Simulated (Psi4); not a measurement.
# SiH4 (SMILES [SiH4]) at 3 levels

Aim: a comparison of 3 runs (HF/cc-pVTZ, PBE/cc-pVTZ, CCSD/cc-pVTZ) of SiH4. The job is set up through a Python script.

The calculation is run with Psi4 1.11.

2 further runs of the same task are left out: 2 that didn't finish.

**Experimental background.**

All values here are for the gas-phase molecule and come from reference works, so they suit general comparison rather than fine tests. The Si–H bond length is given as 1.480 ± 0.005 Å [3], with 1.479 Å [1] and 1.481 Å [2] beside it.

The vibrational fundamentals include the symmetric stretch ν₁ (a₁) at 2187.0 cm⁻¹, the antisymmetric stretch ν₃ (t₂) at 2190.6 cm⁻¹ and the bend ν₄ (t₂) at 914.2 cm⁻¹ [7]. Anharmonicity puts the observed stretches roughly 80 cm⁻¹ below harmonic frequencies, far more than the gap between the two.

The standard enthalpy of formation of the gas is 34.3 kJ/mol [4]; another compilation gives 8.2 kcal/mol at 298.15 K [6], which is the same value within rounding. Relative to a static reaction energy from solid silicon and H₂, zero-point motion raises the enthalpy by about 20 kJ/mol, and thermal terms at room temperature lower it by about 10 kJ/mol.

The first ionisation energy is 11.00 ± 0.02 eV [10]. This corresponds to the adiabatic threshold; vertical ionisation lies more than 1 eV higher, because the cation distorts strongly from the tetrahedral shape.

For the Si 2p core level, Rydberg series limits in soft X-ray absorption lie at 107.2 eV (2p₃/₂) and 107.8 eV (2p₁/₂) [9]. The difference of 0.6 eV is the spin-orbit splitting. Photoelectron spectroscopy gives a Si 2p binding energy of 107.1 eV [12], slightly below both limits.

Gas-kinetic measurements give Arrhenius activation energies for hydrogen abstraction. For attack by CF₃ they are 4.9 kcal/mol with SiH₄ and 6.0 kcal/mol with SiD₄; for CH₃ they are 6.9 and 8.2 kcal/mol [8]. Deuteration thus raises the activation energy by 1.1 and 1.3 kcal/mol, in the direction expected from the lower zero-point energy of the Si–D bond. These are fitted rate parameters, not classical barrier heights.

The remaining values are less secure. The bend ν₂ (e) is listed at 974.6 cm⁻¹ [7], a little above the usual value of about 970 cm⁻¹. Stretching frequencies of 2180 cm⁻¹ (symmetric) and 2183 cm⁻¹ (antisymmetric) [1] are old and several cm⁻¹ too low. A formation enthalpy of 30.54 kJ/mol [5] is likewise an older figure, below the now usual 34 kJ/mol. The average dipole polarizability of 5.44 × 10⁻²⁴ cm³ [11] is unusually high, the usual value being about 4.8 × 10⁻²⁴ cm³.

Sources

[1] a printed reference work, on XH stretching frequencies of simple hydrides
[2] a printed reference work, on equilibrium geometries of small hydride molecules
[3] a printed reference work, on bond lengths and angles of inorganic molecules
[4] a printed reference work, on standard thermodynamic data of inorganic substances
[5] a printed reference work, on standard thermochemical data of inorganic and organic substances
[6] a printed reference work, on standard thermochemical properties of inorganic compounds
[7] a printed reference work, on vibrational frequencies of small polyatomic molecules
[8] a printed reference work, on gas-phase hydrogen abstraction by radicals from silanes
[9] a printed reference work, on synchrotron absorption and photoionization spectroscopy of molecules
[10] a printed reference work, on ionisation energies of gas-phase atoms and small molecules
[11] a printed reference work, on average electric dipole polarizabilities of molecules
[12] a printed reference work, on core-level binding energies from photoelectron spectroscopy

The runs below aren't set against these values.

## Step 1: Starting point

SiH4 has 5 atoms, charge 0, and is taken as a singlet. As SMILES, `[SiH4]`. The Si1–H5 distance was set to 2.672 Å, away from the relaxed value. At this shape a bond of the SMILES string is far longer than usual.

Bond lengths: Si1–H2 1.485 Å, Si1–H3 1.485 Å, Si1–H4 1.485 Å. Angles: H2–Si1–H3 109.5°, H2–Si1–H4 109.5°, H3–Si1–H4 109.5°.

## Step 2: The energy at HF/cc-pVTZ (run 1)

Input file h4si.xyz:

```xyz
5
H4Si
Si    -0.374786    -1.106999     0.211172
H      0.592814    -1.795399     1.102172
H     -1.705786    -1.062099     0.867272
H     -0.479886    -1.847299    -1.071328
H      0.468500     1.383800    -0.264200
```

Input file job.py:

```python
import psi4

psi4.set_memory(1600000000)
psi4.set_num_threads(1)
psi4.core.set_output_file('h4si.out', False)

with open('h4si.xyz') as f:
    atoms = ''.join(f.readlines()[2:])
molecule = psi4.geometry('0 1\n' + atoms + 'symmetry c1\nno_reorient\nno_com')

psi4.set_options(dict(basis='cc-pVTZ', puream=True, e_convergence=1e-09, d_convergence=1e-08, scf_type='pk'))

e_tot, wfn = psi4.energy('hf', molecule=molecule, return_wfn=True)
psi4.oeprop(wfn, 'MAYER_INDICES', 'DIPOLE', 'WIBERG_LOWDIN_INDICES', title='HF')
print(f'total energy {e_tot:.8f} hartree = {e_tot * 27.211386:.5f} eV')
```

On the command line:

```bash
$ python job.py
```

h4si.out:

```text
[...]
  Running in c1 symmetry.
[...]
  Nuclear repulsion =   18.856460804808737
[...]
  Multiplicity = 1
[...]
  Nalpha       = 9
  Nbeta        = 9
[...]
    Number of basis functions: 90
[...]
   @RHF iter   1:  -291.08854866312942   -5.80826e-01   1.70781e-03 DIIS/ADIIS
[...]
   @RHF iter   9:  -291.12244351865462   -5.05906e-12   3.31988e-09 DIIS
[...]
    Orbital Energies [Eh]
    ---------------------
    Doubly Occupied:
       1A    -68.848669     2A     -6.190671     3A     -4.296384
       4A     -4.296068     5A     -4.296068     6A     -0.735462
       7A     -0.515827     8A     -0.515788     9A     -0.339746
[...]
  @RHF Final Energy:  -291.12244351865462
   => Energetics <=
    Nuclear Repulsion Energy =             18.8564608048087372
    One-Electron Energy =                -439.8884435079271498
    Two-Electron Energy =                 129.9095391844637959
    Total Energy =                       -291.1224435186545634
[...]
 Multipole Moments:
 ------------------------------------------------------------------------------------
     Multipole            Electronic (a.u.)      Nuclear  (a.u.)        Total (a.u.)
 ------------------------------------------------------------------------------------
 L = 1.  Multiply by 2.5417464519 to convert [e a0] to [Debye]
 Dipole X            :         11.7264310          -12.0401292           -0.3136982
 Dipole Y            :         34.6361348          -35.5627238           -0.9265890
 Dipole Z            :         -6.6080632            6.7847291            0.1766659
 Magnitude           :                                                    0.9940748
[...]
```

On the terminal:

```text
total energy -291.12244352 hartree = -7921.84518 eV
```

Run time: 2.5 s. Hardware: 1 thread of AMD EPYC 9R45 (Zen 5), shared host; peak memory 0.51 GiB.

## Step 3: The energy at PBE/cc-pVTZ (run 2)

h4si.xyz is that of step 2.

Input file h4si.py:

```python
import psi4

psi4.set_memory('1600 MB')
psi4.set_num_threads(1)
psi4.set_output_file('h4si.out', False)

with open('h4si.xyz') as f:
    atoms = ''.join(f.readlines()[2:])
molecule = psi4.geometry('0 1\n' + atoms + 'symmetry c1')

psi4.set_options({
    'basis': 'cc-pVTZ',
    'puream': True,
    'e_convergence': 1e-09,
    'd_convergence': 1e-08,
    'scf_type': 'pk',
    'dft_radial_points': 99,
    'dft_spherical_points': 590,
})

e_tot, wfn = psi4.energy("pbe", return_wfn=True)
print(f'total energy {e_tot:.8f} hartree = {e_tot * 27.211386:.5f} eV')
```

On the command line:

```bash
$ python h4si.py
```

h4si.out:

```text
[...]
  Running in c1 symmetry.
[...]
  Nuclear repulsion =   18.856460804808734
[...]
  Multiplicity = 1
[...]
  Nalpha       = 9
  Nbeta        = 9
[...]
    Number of basis functions: 90
[...]
   @RKS iter   1:  -291.50110187836725   -2.54762e-01   4.31749e-03 ADIIS/DIIS
[...]
   @RKS iter  11:  -291.61152257555443   -5.17275e-10   3.04573e-09 DIIS
[...]
    Orbital Energies [Eh]
    ---------------------
    Doubly Occupied:
       1A    -65.471798     2A     -5.096969     3A     -3.510650
       4A     -3.506276     5A     -3.506275     6A     -0.499848
       7A     -0.332579     8A     -0.332549     9A     -0.235137
[...]
  @RKS Final Energy:  -291.61152257555443
   => Energetics <=
    Nuclear Repulsion Energy =             18.8564608048087337
    One-Electron Energy =                -440.3258903044820727
    Two-Electron Energy =                 151.8905719422945708
    DFT Exchange-Correlation Energy =     -22.0326650181756669
    Empirical Dispersion Energy =           0.0000000000000000
    VV10 Nonlocal Energy =                  0.0000000000000000
    Total Energy =                       -291.6115225755544316
[...]
 Multipole Moments:
 ------------------------------------------------------------------------------------
     Multipole            Electronic (a.u.)      Nuclear  (a.u.)        Total (a.u.)
 ------------------------------------------------------------------------------------
 L = 1.  Multiply by 2.5417464519 to convert [e a0] to [Debye]
 Dipole X            :         -0.5054275            0.3068421           -0.1985854
 Dipole Y            :         -1.4928964            0.9063142           -0.5865822
 Dipole Z            :          0.2843794           -0.1725617            0.1118177
 Magnitude           :                                                    0.6292997
[...]
```

The script printed:

```text
total energy -291.61152258 hartree = -7935.15370 eV
```

Run time: 8.7 s. Hardware: 1 thread of AMD EPYC 9R45 (Zen 5), shared host; peak memory 1.2 GiB.

## Step 4: A single-point energy at CCSD/cc-pVTZ (run 3)

Input file job.py:

```python
import psi4

psi4.set_memory('1600 MB')
psi4.set_num_threads(1)
psi4.core.set_output_file('run.log', False)

mol = psi4.geometry("""
0 1
Si    -0.374786    -1.106999     0.211172
H      0.592814    -1.795399     1.102172
H     -1.705786    -1.062099     0.867272
H     -0.479886    -1.847299    -1.071328
H      0.468500     1.383800    -0.264200
symmetry c1
no_reorient
no_com
""")

psi4.set_options({
    'basis': 'cc-pVTZ',
    'reference': 'rhf',
    'puream': True,
    'e_convergence': 1e-09,
    'd_convergence': 1e-08,
    'scf_type': 'pk',
    'num_frozen_docc': 5,
})

E = psi4.energy('ccsd', molecule=mol)
print(f'ccsd energy: {E:.10f} Eh')
```

On the command line:

```bash
$ python job.py
```

run.log:

```text
[...]
  Running in c1 symmetry.
[...]
  Nuclear repulsion =   18.856460804808737
[...]
  Multiplicity = 1
[...]
  Nalpha       = 9
  Nbeta        = 9
[...]
    Number of basis functions: 90
[...]
   @RHF iter   1:  -291.08854866312942   -5.80826e-01   1.70781e-03 DIIS/ADIIS
[...]
   @RHF iter   9:  -291.12244351865462   -5.05906e-12   3.31988e-09 DIIS
[...]
    Orbital Energies [Eh]
    ---------------------
    Doubly Occupied:
       1A    -68.848669     2A     -6.190671     3A     -4.296384
       4A     -4.296068     5A     -4.296068     6A     -0.735462
       7A     -0.515827     8A     -0.515788     9A     -0.339746
[...]
  @RHF Final Energy:  -291.12244351865462
   => Energetics <=
    Nuclear Repulsion Energy =             18.8564608048087372
    One-Electron Energy =                -439.8884435079271498
    Two-Electron Energy =                 129.9095391844637959
    Total Energy =                       -291.1224435186545634
[...]
 Multipole Moments:
 ------------------------------------------------------------------------------------
     Multipole            Electronic (a.u.)      Nuclear  (a.u.)        Total (a.u.)
 ------------------------------------------------------------------------------------
 L = 1.  Multiply by 2.5417464519 to convert [e a0] to [Debye]
 Dipole X            :         11.7264310          -12.0401292           -0.3136982
 Dipole Y            :         34.6361348          -35.5627238           -0.9265890
 Dipole Z            :         -6.6080632            6.7847291            0.1766659
 Magnitude           :                                                    0.9940748
[...]
      * MP2 total energy                      = -291.273342276037909
[...]
      * CCSD total energy                     = -291.316200441218541
```

The script printed:

```text
ccsd energy: -291.3162004412 Eh
```

It took 12 s on 1 thread of AMD EPYC 9R45 (Zen 5), shared host; peak memory 0.86 GiB.

## Step 5: All runs side by side

| run | level | properties | integration grid | energy (Eh) | dipole moment (D) | HOMO energy (eV) | LUMO energy (eV) | wall time |
| --- | --- | --- | --- | --- | --- | --- | --- | --- |
| 1 | HF/cc-pVTZ | (mayer, dipole, wiberg) | – | -291.122444 | 2.53 | -9.24 | 0.34 | 2.5 s |
| 2 | PBE/cc-pVTZ | – | 99 radial × 590 angular | -291.611523 | 1.60 | -6.40 | -3.64 | 8.7 s |
| 3 | CCSD/cc-pVTZ | – | – | -291.316200 | – | -9.24 | 0.34 | 12 s |

## Step 6: What came out

```
                                          quantity          value
                               run 3: total energy  -291.31620 Eh
        run 3: HOMO energy (Hartree–Fock orbitals)       -9.24 eV
        run 3: LUMO energy (Hartree–Fock orbitals)        0.34 eV
      run 3: HOMO–LUMO gap (Hartree–Fock orbitals)        9.58 eV
run 3: correlation energy (5 core orbitals frozen)     -193.8 mEh
                              run 3: T1 diagnostic          0.033
```

In run 3 the T1 diagnostic is large, so a single reference may not serve. In runs 1, 2, 3 a closed-shell determinant meets a far-stretched bond, which it describes badly. All runs together took 23 s, the longest 12 s.
